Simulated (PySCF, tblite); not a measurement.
# AlO radical: changes of charge, part 2 of 3

tblite 0.8.0 and PySCF 2.14.0. Atoms count from 0.

## 17. Relaxing the molecule at PBE0-D3(BJ)/ma-def2-SVP

This step treats AlO+ (triplet).

The job: settings as JSON, then the geometry in Å.

```
{"job": {"xc": "PBE0", "basis": "ma-def2-SVP", "d3": "d3bj", "grid": 1, "kind": "geom"}, "charge": 1, "multiplicity": 3}
O      0.832759    -0.011776    -0.011348
Al    -0.822044     0.017086    -0.045970
```

The program printed:

```text
step   0  E = -316.91499764  max force = 0.054800
step   1  E = -316.91976303  max force = 0.001358
step   2  E = -316.91976678  max force = 0.000370
step   3  E = -316.91976708  max force = 0.000055
optimisation converged
```

Wall time 2.7 s (1 thread of Intel Xeon Platinum 8488C, shared host).

Step by step:

```csv
step,energy from step 0 (eV),largest force component (eV/Å)
0,0.0000,2.8179
1,-0.1297,0.0698
2,-0.1298,0.0190
3,-0.1298,0.0028
```

The bond:

```csv
bond,before (Å),after (Å),change (Å)
O0–Al1,1.655,1.756,+0.101
```

The final coordinates are the input of the step that follows.

```csv
at the end point,value
point group (found at 0.08 Å tolerance),Cinfv
"rotational constants (GHz, main isotopes)","16.313, 16.313"
⟨S²⟩,2.007
```

## 18. Harmonic vibrations (AlO+ (triplet)): PBE0-D3(BJ)/ma-def2-SVP

The job: settings as JSON, then the geometry in Å.

```
{"job": {"xc": "PBE0", "basis": "ma-def2-SVP", "d3": "d3bj", "grid": 2, "kind": "hessian"}, "charge": 1, "multiplicity": 3}
O      0.883389    -0.010834    -0.012615
Al    -0.872562     0.016296    -0.044615
```

The program printed:

```text
coarse grid: 2712 points
cycle   1  E = -316.8127038979  dE =  2.823e-01  |g| = 2.704e-01  |ddm| = 1.254e+00
cycle   2  E = -316.6632651286  dE =  1.494e-01  |g| = 6.324e-01  |ddm| = 1.297e+00
cycle   3  E = -316.8689222306  dE = -2.057e-01  |g| = 3.411e-02  |ddm| = 6.966e-01
cycle   4  E = -316.8697055344  dE = -7.833e-04  |g| = 9.108e-03  |ddm| = 5.605e-02
cycle   5  E = -316.8697882596  dE = -8.273e-05  |g| = 2.143e-03  |ddm| = 2.249e-02
cycle   6  E = -316.8697976441  dE = -9.384e-06  |g| = 8.575e-04  |ddm| = 6.753e-03
final grid: 23104 points
cycle   7  E = -316.9197419607  dE = -2.559e-06  |g| = 3.672e-03  |ddm| = 6.862e-03
cycle   8  E = -316.9197280870  dE =  1.387e-05  |g| = 6.782e-03  |ddm| = 1.059e-02
cycle   9  E = -316.9197492352  dE = -2.115e-05  |g| = 2.742e-04  |ddm| = 6.299e-03
cycle  10  E = -316.9197494227  dE = -1.875e-07  |g| = 1.481e-04  |ddm| = 1.237e-03
cycle  11  E = -316.9197494491  dE = -2.640e-08  |g| = 1.350e-05  |ddm| = 4.465e-04
cycle  12  E = -316.9197494493  dE = -2.505e-10  |g| = 2.286e-06  |ddm| = 4.512e-05
cycle  13  E = -316.9197494493  dE = -8.754e-12  |g| = 6.838e-07  |ddm| = 9.002e-06
converged SCF energy = -316.9197494493

mode    cm-1
  1     743.1
ZPE 4.445  H(298)-E 13.375  G(298)-E -53.321 kJ/mol  S 223.70 J/(mol K)
```

Wall time 7.5 s (1 thread of Intel Xeon Platinum 8488C, shared host); peak memory 0.44 GiB.

Zero-point energy 4.45 kJ/mol (xTB gave 5.11).

## 19. Single point (AlO radical): B3LYP-D3(BJ)/ma-def2-TZVP

Geometry: PBE0-D3(BJ)/ma-def2-SVP, that of another charge or spin state.

The job: settings as JSON, then the geometry in Å.

```
{"job": {"kind": "sp", "xc": "B3LYP", "basis": "ma-def2-TZVP", "d3": "d3bj", "grid": 2}, "charge": 0, "multiplicity": 2}
O      0.883389    -0.010834    -0.012615
Al    -0.872562     0.016296    -0.044615
```

The program printed:

```text
coarse grid: 2712 points
cycle   1  E = -317.2767437016  dE =  2.885e-01  |g| = 8.689e-01  |ddm| = 1.049e+00
cycle   2  E = -310.0156656862  dE =  7.261e+00  |g| = 2.335e+00  |ddm| = 3.998e+00
cycle   3  E = -317.5398740062  dE = -7.524e+00  |g| = 4.145e-01  |ddm| = 3.992e+00
cycle   4  E = -317.6563862496  dE = -1.165e-01  |g| = 1.478e-01  |ddm| = 5.587e-01
cycle   5  E = -317.6629248507  dE = -6.539e-03  |g| = 1.170e-01  |ddm| = 1.075e-01
cycle   6  E = -317.6655370257  dE = -2.612e-03  |g| = 9.810e-02  |ddm| = 4.712e-02
cycle   7  E = -317.6700824080  dE = -4.545e-03  |g| = 3.234e-02  |ddm| = 7.456e-02
cycle   8  E = -317.6706212360  dE = -5.388e-04  |g| = 1.850e-03  |ddm| = 2.633e-02
cycle   9  E = -317.6706327778  dE = -1.154e-05  |g| = 5.417e-04  |ddm| = 9.588e-03
cycle  10  E = -317.6706335214  dE = -7.437e-07  |g| = 3.632e-04  |ddm| = 2.273e-03
final grid: 23104 points
cycle  11  E = -317.6693971867  dE = -3.471e-06  |g| = 1.431e-03  |ddm| = 3.662e-03
cycle  12  E = -317.6693897991  dE =  7.388e-06  |g| = 4.299e-03  |ddm| = 3.583e-03
cycle  13  E = -317.6693980010  dE = -8.202e-06  |g| = 4.603e-04  |ddm| = 2.887e-03
cycle  14  E = -317.6693980794  dE = -7.840e-08  |g| = 8.052e-05  |ddm| = 2.415e-04
cycle  15  E = -317.6693980998  dE = -2.032e-08  |g| = 6.154e-05  |ddm| = 3.371e-04
cycle  16  E = -317.6693981043  dE = -4.571e-09  |g| = 6.780e-06  |ddm| = 1.564e-04
converged SCF energy = -317.6693981043
```

Run time: 1.6 s. Hardware: 1 thread of Intel Xeon Platinum 8488C, shared host.

## 20. Single point (AlO+ (triplet)): B3LYP-D3(BJ)/ma-def2-TZVP

Geometry: PBE0-D3(BJ)/ma-def2-SVP.

The job: settings as JSON, then the geometry in Å.

```
{"job": {"kind": "sp", "xc": "B3LYP", "basis": "ma-def2-TZVP", "d3": "d3bj", "grid": 2}, "charge": 1, "multiplicity": 3}
O      0.883389    -0.010834    -0.012615
Al    -0.872562     0.016296    -0.044615
```

The program printed:

```text
coarse grid: 2712 points
cycle   1  E = -317.2404440904  dE =  3.248e-01  |g| = 3.493e-01  |ddm| = 1.090e+00
cycle   2  E = -316.8121524845  dE =  4.283e-01  |g| = 1.010e+00  |ddm| = 1.325e+00
cycle   3  E = -317.3136434650  dE = -5.015e-01  |g| = 4.865e-02  |ddm| = 8.267e-01
cycle   4  E = -317.3144320526  dE = -7.886e-04  |g| = 2.607e-02  |ddm| = 6.964e-02
cycle   5  E = -317.3146580420  dE = -2.260e-04  |g| = 4.995e-03  |ddm| = 1.522e-02
cycle   6  E = -317.3146807195  dE = -2.268e-05  |g| = 8.882e-04  |ddm| = 7.316e-03
cycle   7  E = -317.3146820163  dE = -1.297e-06  |g| = 4.156e-04  |ddm| = 2.227e-03
final grid: 23104 points
cycle   8  E = -317.3135508281  dE = -4.656e-06  |g| = 9.947e-04  |ddm| = 4.139e-03
cycle   9  E = -317.3135501177  dE =  7.104e-07  |g| = 1.733e-03  |ddm| = 2.327e-03
cycle  10  E = -317.3135513473  dE = -1.230e-06  |g| = 2.175e-04  |ddm| = 1.351e-03
cycle  11  E = -317.3135513816  dE = -3.431e-08  |g| = 9.567e-05  |ddm| = 3.579e-04
cycle  12  E = -317.3135513936  dE = -1.195e-08  |g| = 2.476e-05  |ddm| = 2.615e-04
cycle  13  E = -317.3135513943  dE = -7.056e-10  |g| = 5.026e-06  |ddm| = 5.555e-05
converged SCF energy = -317.3135513943
```

Wall time 1.6 s (1 thread of Intel Xeon Platinum 8488C, shared host).

## 21. Single point (AlO−): B3LYP-D3(BJ)/ma-def2-TZVP

Geometry: PBE0-D3(BJ)/ma-def2-SVP, that of another charge or spin state.

The job: settings as JSON, then the geometry in Å.

```
{"job": {"kind": "sp", "xc": "B3LYP", "basis": "ma-def2-TZVP", "d3": "d3bj", "grid": 2}, "charge": -1, "multiplicity": 1}
O      0.821594    -0.005747    -0.005960
Al    -0.816393     0.008521    -0.023061
```

The program printed:

```text
coarse grid: 2712 points
cycle   1  E = -317.3997934154  dE =  2.369e-01  |g| = 1.263e+00  |ddm| = 1.110e+00
cycle   2  E = -309.4330350416  dE =  7.967e+00  |g| = 2.903e+00  |ddm| = 1.801e+01
cycle   3  E = -317.4974952735  dE = -8.064e+00  |g| = 9.905e-01  |ddm| = 1.802e+01
cycle   4  E = -317.7322850331  dE = -2.348e-01  |g| = 4.219e-01  |ddm| = 7.066e-01
cycle   5  E = -317.7705410754  dE = -3.826e-02  |g| = 4.297e-02  |ddm| = 4.894e-01
cycle   6  E = -317.7705556912  dE = -1.462e-05  |g| = 2.899e-02  |ddm| = 1.067e-01
cycle   7  E = -317.7707190886  dE = -1.634e-04  |g| = 9.916e-03  |ddm| = 3.984e-02
cycle   8  E = -317.7707412849  dE = -2.220e-05  |g| = 3.095e-03  |ddm| = 1.004e-02
cycle   9  E = -317.7707436005  dE = -2.316e-06  |g| = 2.252e-04  |ddm| = 2.452e-03
final grid: 23104 points
cycle  10  E = -317.7703648773  dE = -3.396e-06  |g| = 3.298e-03  |ddm| = 5.464e-03
cycle  11  E = -317.7703475706  dE =  1.731e-05  |g| = 9.736e-03  |ddm| = 5.981e-03
cycle  12  E = -317.7703666756  dE = -1.911e-05  |g| = 7.205e-04  |ddm| = 5.123e-03
cycle  13  E = -317.7703667689  dE = -9.328e-08  |g| = 4.811e-05  |ddm| = 4.969e-04
cycle  14  E = -317.7703667693  dE = -4.222e-10  |g| = 2.337e-05  |ddm| = 7.839e-05
converged SCF energy = -317.7703667693
```

It took 0.93 s on 1 thread of Intel Xeon Platinum 8488C, shared host.

## 22. Optimising the geometry with GFN2-xTB

This step treats AlO−, `[O+]#[Al-2]`.

The job: settings as JSON, then the geometry in Å.

```
{"job": {"kind": "relax", "xc": "GFN2-xTB", "basis": "xTB"}, "charge": -1, "multiplicity": 1}
O      0.837800    -0.011900    -0.011200
Al    -0.827100     0.017200    -0.046100
```

The program printed:

```text
step      E/eV     max force
  0    -144.03598    1.593
  1    -144.07752    0.167
  2    -144.07789    0.028
  3    -144.07791    0.000
```

The steps of the relaxation:

```csv
step,energy from step 0 (eV),largest force (eV/Å)
0,0.0000,1.5926
1,-0.0415,0.1671
2,-0.0419,0.0280
3,-0.0419,0.0000
```

The bond:

```csv
bond,before (Å),after (Å),change (Å)
O0–Al1,1.666,1.616,-0.050
```

The next job starts from the end point, and lists it.

## 23. Harmonic vibrations with GFN2-xTB

The job: settings as JSON, then the geometry in Å.

```
{"job": {"kind": "ir", "xc": "GFN2-xTB", "basis": "xTB"}, "charge": -1, "multiplicity": 1}
O      0.812811    -0.011428    -0.011765
Al    -0.802096     0.016739    -0.045553
```

The program printed:

```text
mode    cm-1     km/mol
  1    1000.6     84.32
ZPE 5.985  H(298)-E 14.758  G(298)-E -48.593 kJ/mol  S 212.48 J/(mol K)
```

The strongest bands and the atoms that carry them (share of the mass-weighted mode):

```
cm⁻¹  km/mol              atoms
1001    84.3  O0 63 %, Al1 37 %
```

## 24. Optimising the geometry at PBE0-D3(BJ)/ma-def2-SVP

This step treats AlO−, `[O+]#[Al-2]`.

The job: settings as JSON, then the geometry in Å.

```
{"job": {"xc": "PBE0", "basis": "ma-def2-SVP", "d3": "d3bj", "grid": 1, "kind": "geom"}, "charge": -1, "multiplicity": 1}
O      0.812811    -0.011428    -0.011765
Al    -0.802096     0.016739    -0.045553
```

The program printed:

```text
step   0  E = -317.37029800  max force = 0.029926
step   1  E = -317.37139193  max force = 0.001124
step   2  E = -317.37139342  max force = 0.000112
optimisation converged
```

Wall time 1.4 s (1 thread of Intel Xeon Platinum 8488C, shared host).

Relaxation path:

```
step  energy from step 0 (eV)  largest force component (eV/Å)
   0                   0.0000                          1.5389
   1                  -0.0298                          0.0578
   2                  -0.0298                          0.0058
```

The bond:

```
  bond  before (Å)  after (Å)  change (Å)
O0–Al1       1.616      1.656      +0.040
```

The final coordinates are the input of the step that follows.

```csv
at the end point,value
point group (found at 0.08 Å tolerance),Cinfv
"rotational constants (GHz, main isotopes)","18.360, 18.360"
```

## 25. Harmonic vibrations (AlO−, [O+]#[Al-2]): PBE0-D3(BJ)/ma-def2-SVP

The job: settings as JSON, then the geometry in Å.

```
{"job": {"xc": "PBE0", "basis": "ma-def2-SVP", "d3": "d3bj", "grid": 2, "kind": "hessian"}, "charge": -1, "multiplicity": 1}
O      0.832785    -0.011324    -0.012294
Al    -0.822279     0.016490    -0.045523
```

The program printed:

```text
coarse grid: 2712 points
cycle   1  E = -317.0004382346  dE =  1.563e-01  |g| = 1.115e+00  |ddm| = 1.341e+00
cycle   2  E = -309.6982905718  dE =  7.302e+00  |g| = 2.870e+00  |ddm| = 1.034e+01
cycle   3  E = -317.1525644764  dE = -7.454e+00  |g| = 7.424e-01  |ddm| = 1.026e+01
cycle   4  E = -317.3182150495  dE = -1.657e-01  |g| = 1.145e-01  |ddm| = 9.171e-01
cycle   5  E = -317.3209378319  dE = -2.723e-03  |g| = 3.705e-02  |ddm| = 1.467e-01
cycle   6  E = -317.3212377787  dE = -2.999e-04  |g| = 1.821e-02  |ddm| = 5.895e-02
cycle   7  E = -317.3212942432  dE = -5.646e-05  |g| = 9.815e-03  |ddm| = 1.485e-02
cycle   8  E = -317.3213172572  dE = -2.301e-05  |g| = 1.369e-03  |ddm| = 8.121e-03
cycle   9  E = -317.3213177948  dE = -5.376e-07  |g| = 1.197e-04  |ddm| = 1.681e-03
final grid: 23104 points
cycle  10  E = -317.3713959837  dE =  7.662e-06  |g| = 8.273e-03  |ddm| = 1.094e-02
cycle  11  E = -317.3712795559  dE =  1.164e-04  |g| = 2.440e-02  |ddm| = 2.166e-02
cycle  12  E = -317.3714105594  dE = -1.310e-04  |g| = 3.765e-04  |ddm| = 1.732e-02
cycle  13  E = -317.3714106041  dE = -4.467e-08  |g| = 5.315e-05  |ddm| = 7.055e-04
cycle  14  E = -317.3714106047  dE = -6.698e-10  |g| = 2.669e-05  |ddm| = 1.158e-04
cycle  15  E = -317.3714106049  dE = -1.808e-10  |g| = 1.578e-06  |ddm| = 3.565e-05
cycle  16  E = -317.3714106049  dE = -7.390e-13  |g| = 1.838e-07  |ddm| = 2.859e-06
converged SCF energy = -317.3714106049

mode    cm-1
  1     968.7
ZPE 5.794  H(298)-E 14.579  G(298)-E -48.909 kJ/mol  S 212.94 J/(mol K)
```

Run time: 6.2 s. Hardware: 1 thread of Intel Xeon Platinum 8488C, shared host.

Zero-point energy 5.79 kJ/mol (xTB gave 5.99).

## 26. Single point (AlO radical): B3LYP-D3(BJ)/ma-def2-TZVP

Geometry: PBE0-D3(BJ)/ma-def2-SVP, that of another charge or spin state.

The job: settings as JSON, then the geometry in Å.

```
{"job": {"kind": "sp", "xc": "B3LYP", "basis": "ma-def2-TZVP", "d3": "d3bj", "grid": 2}, "charge": 0, "multiplicity": 2}
O      0.832785    -0.011324    -0.012294
Al    -0.822279     0.016490    -0.045523
```

The program printed:

```text
coarse grid: 2712 points
cycle   1  E = -317.3049398101  dE =  3.202e-01  |g| = 8.668e-01  |ddm| = 1.081e+00
cycle   2  E = -310.2149937136  dE =  7.090e+00  |g| = 2.363e+00  |ddm| = 5.184e+00
cycle   3  E = -317.5587615407  dE = -7.344e+00  |g| = 4.051e-01  |ddm| = 5.210e+00
cycle   4  E = -317.6705125748  dE = -1.118e-01  |g| = 9.903e-02  |ddm| = 5.139e-01
cycle   5  E = -317.6738042673  dE = -3.292e-03  |g| = 7.693e-02  |ddm| = 1.116e-01
cycle   6  E = -317.6748273502  dE = -1.023e-03  |g| = 6.878e-02  |ddm| = 4.403e-02
cycle   7  E = -317.6765844882  dE = -1.757e-03  |g| = 3.786e-02  |ddm| = 4.389e-02
cycle   8  E = -317.6772898101  dE = -7.053e-04  |g| = 2.236e-03  |ddm| = 3.395e-02
cycle   9  E = -317.6773012040  dE = -1.139e-05  |g| = 5.991e-04  |ddm| = 9.993e-03
cycle  10  E = -317.6773017523  dE = -5.483e-07  |g| = 4.009e-04  |ddm| = 2.060e-03
final grid: 23104 points
cycle  11  E = -317.6767478216  dE = -4.187e-06  |g| = 8.953e-04  |ddm| = 4.223e-03
cycle  12  E = -317.6767472521  dE =  5.695e-07  |g| = 1.373e-03  |ddm| = 1.628e-03
cycle  13  E = -317.6767477181  dE = -4.660e-07  |g| = 9.744e-04  |ddm| = 1.559e-03
cycle  14  E = -317.6767481026  dE = -3.844e-07  |g| = 7.642e-05  |ddm| = 4.868e-04
cycle  15  E = -317.6767481147  dE = -1.210e-08  |g| = 6.164e-05  |ddm| = 2.496e-04
cycle  16  E = -317.6767481189  dE = -4.214e-09  |g| = 1.070e-05  |ddm| = 1.342e-04
converged SCF energy = -317.6767481189
```

Run time: 2.2 s. Hardware: 1 thread of Intel Xeon Platinum 8488C, shared host.

## 27. Single point (AlO−, [O+]#[Al-2]): B3LYP-D3(BJ)/ma-def2-TZVP

Geometry: PBE0-D3(BJ)/ma-def2-SVP.

The job: settings as JSON, then the geometry in Å.

```
{"job": {"kind": "sp", "xc": "B3LYP", "basis": "ma-def2-TZVP", "d3": "d3bj", "grid": 2}, "charge": -1, "multiplicity": 1}
O      0.832785    -0.011324    -0.012294
Al    -0.822279     0.016490    -0.045523
```

The program printed:

```text
coarse grid: 2712 points
cycle   1  E = -317.3978349284  dE =  2.273e-01  |g| = 1.263e+00  |ddm| = 1.096e+00
cycle   2  E = -309.4477022692  dE =  7.950e+00  |g| = 2.902e+00  |ddm| = 1.650e+01
cycle   3  E = -317.4961519447  dE = -8.048e+00  |g| = 9.912e-01  |ddm| = 1.650e+01
cycle   4  E = -317.7323557445  dE = -2.362e-01  |g| = 4.217e-01  |ddm| = 6.987e-01
cycle   5  E = -317.7704933507  dE = -3.814e-02  |g| = 4.225e-02  |ddm| = 4.820e-01
cycle   6  E = -317.7704959147  dE = -2.564e-06  |g| = 2.946e-02  |ddm| = 1.022e-01
cycle   7  E = -317.7706656959  dE = -1.698e-04  |g| = 1.017e-02  |ddm| = 3.921e-02
cycle   8  E = -317.7706888257  dE = -2.313e-05  |g| = 3.220e-03  |ddm| = 9.930e-03
cycle   9  E = -317.7706913420  dE = -2.516e-06  |g| = 2.113e-04  |ddm| = 2.508e-03
final grid: 23104 points
cycle  10  E = -317.7702735366  dE = -3.236e-06  |g| = 3.060e-03  |ddm| = 4.790e-03
cycle  11  E = -317.7702582640  dE =  1.527e-05  |g| = 9.116e-03  |ddm| = 5.564e-03
cycle  12  E = -317.7702750679  dE = -1.680e-05  |g| = 7.164e-04  |ddm| = 4.805e-03
cycle  13  E = -317.7702751600  dE = -9.204e-08  |g| = 4.511e-05  |ddm| = 4.986e-04
cycle  14  E = -317.7702751604  dE = -3.857e-10  |g| = 2.211e-05  |ddm| = 7.624e-05
converged SCF energy = -317.7702751604
```

It took 1.1 s on 1 thread of Intel Xeon Platinum 8488C, shared host.

## 28. Single point (AlO− (triplet)): B3LYP-D3(BJ)/ma-def2-TZVP

Geometry: PBE0-D3(BJ)/ma-def2-SVP, that of another charge or spin state.

The job: settings as JSON, then the geometry in Å.

```
{"job": {"kind": "sp", "xc": "B3LYP", "basis": "ma-def2-TZVP", "d3": "d3bj", "grid": 2}, "charge": -1, "multiplicity": 3}
O      0.821594    -0.005747    -0.005960
Al    -0.816393     0.008521    -0.023061
```

The program printed:

```text
coarse grid: 2712 points
cycle   1  E = -317.3091919849  dE =  3.275e-01  |g| = 8.795e-01  |ddm| = 1.238e+00
cycle   2  E = -309.5789685889  dE =  7.730e+00  |g| = 2.093e+00  |ddm| = 1.051e+01
cycle   3  E = -317.4142076985  dE = -7.835e+00  |g| = 6.716e-01  |ddm| = 1.051e+01
cycle   4  E = -317.6638677417  dE = -2.497e-01  |g| = 1.787e-01  |ddm| = 6.386e-01
cycle   5  E = -317.6762807822  dE = -1.241e-02  |g| = 6.315e-02  |ddm| = 2.669e-01
cycle   6  E = -317.6790596567  dE = -2.779e-03  |g| = 2.940e-02  |ddm| = 1.292e-01
cycle   7  E = -317.6796362109  dE = -5.766e-04  |g| = 2.697e-02  |ddm| = 6.648e-02
cycle   8  E = -317.6800637394  dE = -4.275e-04  |g| = 1.304e-02  |ddm| = 5.483e-02
cycle   9  E = -317.6801616488  dE = -9.791e-05  |g| = 3.615e-03  |ddm| = 2.853e-02
cycle  10  E = -317.6801680777  dE = -6.429e-06  |g| = 6.893e-04  |ddm| = 3.888e-03
final grid: 23104 points
cycle  11  E = -317.6796386156  dE = -4.896e-06  |g| = 5.765e-04  |ddm| = 6.624e-03
cycle  12  E = -317.6796386655  dE = -4.991e-08  |g| = 5.969e-04  |ddm| = 1.794e-03
cycle  13  E = -317.6796386467  dE =  1.883e-08  |g| = 6.605e-04  |ddm| = 8.774e-04
cycle  14  E = -317.6796388454  dE = -1.987e-07  |g| = 8.927e-05  |ddm| = 6.121e-04
cycle  15  E = -317.6796388774  dE = -3.205e-08  |g| = 3.488e-05  |ddm| = 7.564e-04
cycle  16  E = -317.6796389048  dE = -2.735e-08  |g| = 2.965e-05  |ddm| = 7.739e-04
cycle  17  E = -317.6796389289  dE = -2.414e-08  |g| = 2.678e-05  |ddm| = 6.816e-04
cycle  18  E = -317.6796389512  dE = -2.232e-08  |g| = 2.552e-05  |ddm| = 6.266e-04
cycle  19  E = -317.6796389613  dE = -1.010e-08  |g| = 2.558e-05  |ddm| = 2.825e-04
cycle  20  E = -317.6796386435  dE =  3.178e-07  |g| = 2.335e-05  |ddm| = 9.423e-03
cycle  21  E = -317.6796382900  dE =  3.535e-07  |g| = 2.873e-05  |ddm| = 2.167e-02
cycle  22  E = -317.6796383048  dE = -1.477e-08  |g| = 2.392e-05  |ddm| = 3.806e-03
cycle  23  E = -317.6796383369  dE = -3.218e-08  |g| = 3.389e-05  |ddm| = 1.136e-02
cycle  24  E = -317.6796383104  dE =  2.657e-08  |g| = 1.128e-05  |ddm| = 3.898e-03
cycle  25  E = -317.6796383007  dE =  9.712e-09  |g| = 3.385e-06  |ddm| = 3.396e-03
converged SCF energy = -317.6796383007
```

It took 2.9 s on 1 thread of Intel Xeon Platinum 8488C, shared host.

(Continued in part 3 of 3.)
